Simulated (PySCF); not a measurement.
# CS (carbon monosulfide) at CCSD(T)/STO-3G

What is the vertical singlet–triplet gap of CS (carbon monosulfide) at CCSD(T)/STO-3G? 

The results are computed with PySCF 2.14.0.

22 further runs of the same task are left out: 13 that didn't finish, 9 set aside as unsound or not needed.

**What is known from experiment.**

Carbon monosulfide is a diatomic molecule, described here in the gas phase. The values are compiled ones from reference works.

The equilibrium distance between carbon and sulfur is given as 1.53 Å [5], and a second compilation puts the bond length at 1.5349 Å [7], which rounds to the same figure. The rotational constant of the vibrational ground state, B₀, is 0.817085 cm⁻¹ [9]. Zero-point vibration makes B₀ smaller, by roughly 0.4 %, than the constant Bₑ that follows from a calculated equilibrium bond length.

The electric dipole moment is listed as 1.958 D [4] and as 1.98 D [5], a difference of about 0.02 D.

For the first ionisation energy, one compilation gives 11.33 ± 0.01 eV [1] and another 11.71 eV [2]. The higher figure is an old one and lies well above the usual value of about 11.3 eV, so the lower is to be preferred. Electron spectroscopy gives a vertical ionisation energy of 11.4 eV for the outermost valence shell [3]; this refers to ionisation at the geometry of the neutral molecule, and is to be compared with a calculation in which the ion is not allowed to relax. The electron affinity is small, at 0.21 eV [6] or 0.20 eV [2].

The energy needed to break the molecule into its atoms is listed as 173.6 ± 3.5 kcal/mol [7], an old value; more recent work places it slightly lower. The proton affinity, which measures the energy released when the gaseous molecule takes up a proton, is 791.5 kJ/mol [8].

Sources

[1] a printed reference work, on ionization potentials of gas-phase molecules
[2] a printed reference work, on absolute electronegativity and hardness of atoms and ligands
[3] a printed reference work, on molecular photoionization in astrophysics and aeronomy
[4] a printed reference work, on electric dipole moments of small molecules
[5] a printed reference work, on bond lengths and dipole moments of small molecules
[6] a printed reference work, on molecular dipole moments, polarizabilities and electron affinities
[7] a printed reference work, on bond lengths and energies of heteronuclear diatomics
[8] a printed reference work, on gas-phase proton affinities of small molecules
[9] a printed reference work, on infrared, rotational and Raman spectroscopy of small molecules

The runs below aren't set against these values.

## Step 1: The molecule

CS has 2 atoms, charge 0, and is taken as a singlet. SMILES: `[C-]#[S+]`. Geometry: the measured bond length.

Bond lengths: C1–S2 1.535 Å.

## Step 2: The energy at CCSD(T)/STO-3G

Input file calc.py:

```python
# carbon monosulfide
from pyscf import gto, cc

mol = gto.M(
    atom='''
C        0.000000       0.000000       0.000000
S        0.000000       0.000000       1.534941
''',
    max_memory=1860,
    spin=0,
    basis='sto-3g',
    verbose=4,
)

calc0 = mol.RHF()
calc0.conv_tol = 1e-10
calc0.kernel()
if not calc0.converged:
    calc0 = calc0.newton().run(calc0.mo_coeff, calc0.mo_occ)

mycc = cc.CCSD(calc0, frozen=6)
mycc.kernel()
e_t = mycc.ccsd_t()
energy = mycc.e_tot + e_t
print(f'total energy: {energy:.8f} hartree')
```

Command:

```sh
$ OMP_NUM_THREADS=1 python calc.py
```

The log of the run:

```text
PySCF version 2.14.0

[INPUT] num. atoms = 2
[INPUT] num. electrons = 22
[INPUT] charge = 0
[INPUT] spin (= nelec alpha-beta = 2S) = 0
[INPUT] symmetry False subgroup None
[INPUT] Mole.unit = angstrom
[INPUT] Symbol           X                Y                Z      unit          X                Y                Z       unit  Magmom
[INPUT]  1 C      0.000000000000   0.000000000000   0.000000000000 AA    0.000000000000   0.000000000000   0.000000000000 Bohr   0.0
[INPUT]  2 S      0.000000000000   0.000000000000   1.534941000000 AA    0.000000000000   0.000000000000   2.900618107366 Bohr   0.0

nuclear repulsion = 33.0963940948349
number of shells = 8
number of NR pGTOs = 42
number of NR cGTOs = 14
basis = sto-3g
ecp = {}

[... 35 lines left out ...]
converged SCF energy = -430.47130381398
[... 12 lines left out ...]
Init t2, MP2 energy = -430.594117646053  E_corr(MP2) -0.122813832072996
[... 11 lines left out ...]
CCSD converged
[... 2 lines left out ...]
total energy: -430.60339383 hartree
```

It took 0.78 s on 1 thread of Arm Neoverse V1, shared host; peak memory 0.12 GiB.

## Step 3: The triplet, same level

Input file input.py:

```python
from pyscf import gto, scf, cc

molecule = gto.Mole()
molecule.atom = [
    ('C', (0.000000, 0.000000, 0.000000)),
    ('S', (0.000000, 0.000000, 1.534941)),
]
molecule.verbose = 3
molecule.max_memory = 1860
molecule.basis = 'sto-3g'
molecule.spin = 2
molecule.build()

hf = scf.UHF(molecule)
hf.conv_tol = 1e-10
hf.kernel()
if not hf.converged:
    hf = hf.newton().run(hf.mo_coeff, hf.mo_occ)

mycc = cc.CCSD(hf, frozen=6)
mycc.kernel()
e_t = mycc.ccsd_t()
e_final = mycc.e_tot + e_t
print('Final energy', e_final)
```

Command:

```sh
$ OMP_NUM_THREADS=1 python input.py
```

The log of the run:

```text
WARN: HOMO 0.102413465312053 >= LUMO -0.221261301024747

converged SCF energy = -430.401116733699  <S^2> = 2.5042164  2S+1 = 3.3191664
E(UCCSD) = -430.4747180980099  E_corr = -0.07360136431131245
UCCSD(T) correction = -0.00072764387594154
Final energy -430.4754457418859
```

Run time: 0.82 s. Hardware: 1 thread of Arm Neoverse V1, shared host; peak memory 0.1 GiB.

## Step 4: What came out

At CCSD(T)/STO-3G, 6 core orbitals frozen:

| quantity | value |
| --- | --- |
| singlet: total energy | -430.60339 Eh |
| singlet: dipole moment (Hartree–Fock density) | 0.93 D |
| singlet: HOMO energy (Hartree–Fock orbitals) | -9.27 eV |
| singlet: LUMO energy (Hartree–Fock orbitals) | 6.84 eV |
| singlet: HOMO–LUMO gap (Hartree–Fock orbitals) | 16.11 eV |
| singlet: correlation energy (6 core orbitals frozen) | -132.1 mEh |
| singlet: (T) correction | -8.28 mEh |
| singlet: T1 diagnostic | 0.030 |
| triplet: total energy | -430.47545 Eh |
| triplet: dipole moment (Hartree–Fock density) | 0.47 D |
| triplet: HOMO energy (Hartree–Fock orbitals) (highest over α and β) | -4.90 eV |
| triplet: LUMO energy (Hartree–Fock orbitals) (lowest over α and β) | 6.09 eV |
| triplet: correlation energy (6 core orbitals frozen) | -74.3 mEh |
| triplet: (T) correction | -0.73 mEh |
| triplet: ⟨S²⟩ of the reference determinant | 2.504 |
| triplet: T1 diagnostic | 0.075 |
| vertical energy of the triplet above the singlet | 3.482 eV |

What this shows: At this shape the triplet lies 3.48 eV (80 kcal/mol) above the singlet. In a minimal basis such a difference can be off by several eV, whatever the method. The T1 diagnostic (singlet) of 0.030 is above the customary mark for such species, so a single reference may not serve. The triples (singlet) make up 6.3 % of the correlation energy. ⟨S²⟩ (triplet) is 2.50 where a pure triplet has 2.00: the reference is spin-contaminated. The T1 diagnostic (triplet) of 0.075 is above the customary mark for such species, so a single reference may not serve.
